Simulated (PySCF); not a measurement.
# As2 (SMILES [As]#[As]) at 6 levels

We compute a comparison of 6 runs (B3LYP/STO-6G, wB97X-V/STO-6G, MP2/STO-6G, CCSDT(Q)/STO-6G, CCSD(T)/STO-6G, FCI/STO-6G) of As2. Input form: a Python script.

Program for the calculation: PySCF 2.14.0.

3 further runs of the same task are left out: 1 that didn't finish, 2 set aside as unsound or not needed.

**What is known from experiment.**

The values describe the free arsenic dimer and come from reference works. For the ground state, X ¹Σg⁺, the compiled equilibrium bond length is 2.103 Å [1] and the compiled harmonic frequency ωe is 429.6 cm⁻¹ [1]. Both refer to the minimum of the potential curve, so a computed bond length and harmonic frequency can be set directly beside them.

The dissociation energy is given as 3.96 eV [1], 91 kcal/mol [3] and 91.6 kcal/mol [4], the last being an old compiled value. The three agree to within 1 kcal/mol, but reference works often draw on the same measurements, so this need not be independent confirmation. The energy is that of breaking the whole triple bond, and the separated atoms have to be computed in their spin-polarised quartet ground state.

The first ionisation potential is compiled as 9.69 eV [2]. It is a difference in total energy between cation and molecule, not an orbital energy.

The enthalpy of formation of the gas from the elements is listed as 53.30 kcal/mol at 0 K [5] and 53.1 kcal/mol at 298.15 K [5]. These are old values and later evaluations are lower, so neither is a sound benchmark. The comparison would also test the description of solid arsenic, the reference state, as much as that of the molecule.

Sources

[1] a printed reference work, on molecular orbitals and spectroscopic parameters of dimers
[2] a printed reference work, on ionic radii, ionisation potentials and electron affinities
[3] a printed reference work, on polar covalent bond energies of small molecules
[4] a printed reference work, on covalent bond energies and electronegativity of elements
[5] a printed reference work, on standard thermochemical data for arsenic and barium compounds

This is context; the session makes no direct comparison.

### Step 1. The structure to begin with

As2: 2 atoms, total charge 0, spin state singlet. SMILES: `[As]#[As]`. The shape comes from GFN2-xTB, which is rough for such elements, and wasn't checked as a minimum.

Bond lengths: As1–As2 2.094 Å.

### Step 2. A single-point energy at B3LYP/STO-6G (run 1)

File geometry.xyz:

```xyz
2
As2
As     0.000000     0.000000     0.000000
As     0.000000     0.000000     2.093970
```

File job.py:

```python
from pyscf import gto, dft

system = gto.M(
    atom='geometry.xyz',
    verbose=3,
    charge=0,
    max_memory=1860,
    basis='sto-6g',
)

myscf = dft.RKS(system)
myscf.xc = 'b3lyp'
myscf.grids.level = 5
myscf.conv_tol = 1e-10
myscf.kernel()
if not myscf.converged:
    myscf = myscf.newton().run(myscf.mo_coeff, myscf.mo_occ)

e_tot = myscf.e_tot
print(f'total energy: {e_tot:.8f} hartree')
```

Launch:

```console
$ OMP_NUM_THREADS=1 python job.py
```

Log:

```text
converged SCF energy = -4447.86509161768
total energy: -4447.86509162 hartree
```

Run time: 3.9 s. Hardware: 1 thread of Arm Neoverse V2, shared host; peak memory 0.23 GiB.

### Step 3. The energy at wB97X-V/STO-6G (run 2)

geometry.xyz is that of step 2.

File input.py:

```python
from pyscf import gto, dft

molecule = gto.Mole()
molecule.atom = 'geometry.xyz'
molecule.max_memory = 1860
molecule.basis = 'sto-6g'
molecule.charge = 0
molecule.verbose = 4
molecule.spin = 0
molecule.build()

myscf = dft.RKS(molecule)
myscf.xc = 'wb97x-v'
myscf.nlcgrids.level = 1
myscf.conv_tol = 1e-10
myscf.grids.level = 5
myscf.kernel()
if not myscf.converged:
    myscf = myscf.newton().run(myscf.mo_coeff, myscf.mo_occ)

e_final = myscf.e_tot
print('Final energy', e_final)
```

Launch:

```console
$ OMP_NUM_THREADS=1 python input.py
```

Log:

```text
PySCF version 2.14.0

[INPUT] num. atoms = 2
[INPUT] num. electrons = 66
[INPUT] charge = 0
[INPUT] spin (= nelec alpha-beta = 2S) = 0
[INPUT] symmetry False subgroup None
[INPUT] Mole.unit = angstrom
[INPUT] Symbol           X                Y                Z      unit          X                Y                Z       unit  Magmom
[INPUT]  1 As     0.000000000000   0.000000000000   0.000000000000 AA    0.000000000000   0.000000000000   0.000000000000 Bohr   0.0
[INPUT]  2 As     0.000000000000   0.000000000000   2.093970000000 AA    0.000000000000   0.000000000000   3.957029813056 Bohr   0.0

nuclear repulsion = 275.206417805355
number of shells = 16
number of NR pGTOs = 216
number of NR cGTOs = 36
basis = sto-6g
ecp = {}

[... 58 lines left out ...]
converged SCF energy = -4447.55699338654
Final energy -4447.5569933865445
```

Run time: 21 s. Hardware: 1 thread of Arm Neoverse V2, shared host; peak memory 0.23 GiB.

Runs 3 to 5 aren't shown in full; the table further down has their settings and results.

### Step 4. The energy at FCI/STO-6G (run 6)

File run.py:

```python
from pyscf import gto, mcscf
from pyscf import fci

mol = gto.Mole()
mol.atom = '''
As     0.000000     0.000000     0.000000
As     0.000000     0.000000     2.093970
'''
mol.basis = 'sto-6g'
mol.verbose = 3
mol.max_memory = 1860
mol.build()

hf = mol.RHF()
hf.conv_tol = 1e-10
hf.kernel()
if not hf.converged:
    hf = hf.newton().run(hf.mo_coeff, hf.mo_occ)

cas = mcscf.CASCI(hf, hf.mo_coeff.shape[-1] - 18, (mol.nelec[0] - 18, mol.nelec[1] - 18))  # full CI above the frozen core
cas.fcisolver = fci.direct_spin0.FCI(mol)  # even spin states alone
cas.kernel()
print('<S^2> = %.4f' % cas.fcisolver.spin_square(cas.ci, cas.ncas, cas.nelecas)[0])
energy = cas.e_tot
print('E(%s) = %.9f' % ('FCI', energy))
```

Launch:

```console
$ OMP_NUM_THREADS=1 python run.py
```

Log:

```text
converged SCF energy = -4445.15196379541
CASCI E = -4445.27936939066  E(CI) = -274.767767806585  S^2 = 0.0000000
<S^2> = 0.0000
E(FCI) = -4445.279369391
```

Run time: 31 s. Hardware: 1 thread of Arm Neoverse V2, shared host; peak memory 0.26 GiB.

### Step 5. The series

| run | level | nlc grid | integration grid | energy (Eh) | dipole moment (D) of the reference | HOMO energy (eV) | LUMO energy (eV) | wall time |
| --- | --- | --- | --- | --- | --- | --- | --- | --- |
| 1 | B3LYP/STO-6G | – | 5 | -4447.865092 | 0.00 | -4.41 | 0.74 | 3.9 s |
| 2 | wB97X-V/STO-6G | 1 | 5 | -4447.556993 | 0.00 | -6.70 | 3.01 | 21 s |
| 3 | MP2/STO-6G | – | – | -4445.278389 | 0.00 | -6.26 | 4.36 | 2 s |
| 4 | CCSDT(Q)/STO-6G | – | – | -4445.279367 | 0.00 | -6.26 | 4.36 | 10 s |
| 5 | CCSD(T)/STO-6G | – | – | -4445.276542 | 0.00 | -6.26 | 4.36 | 2.1 s |
| 6 | FCI/STO-6G | – | – | -4445.279369 | 0.00 | -6.26 | 4.36 | 31 s |

### Step 6. Summary of results

| quantity | value |
| --- | --- |
| run 6: total energy | -4445.27937 Eh |
| run 6: dipole moment (Hartree–Fock density) | 0.00 D |
| run 6: HOMO energy (Hartree–Fock orbitals) | -6.26 eV |
| run 6: LUMO energy (Hartree–Fock orbitals) | 4.36 eV |
| run 6: HOMO–LUMO gap (Hartree–Fock orbitals) | 10.62 eV |
| run 6: correlation energy (18 core orbitals frozen) | -127.4 mEh |

What this shows: Against full CI in this basis: MP2 +1.0 mEh; CCSDT(Q) +0.0 mEh; CCSD(T) +2.8 mEh. Totals of different functionals can't be ranked against each other. In runs 1, 2, 3, 4, 5, 6 the basis is minimal, so the values are rough. All runs together took 70 s, the longest 31 s.
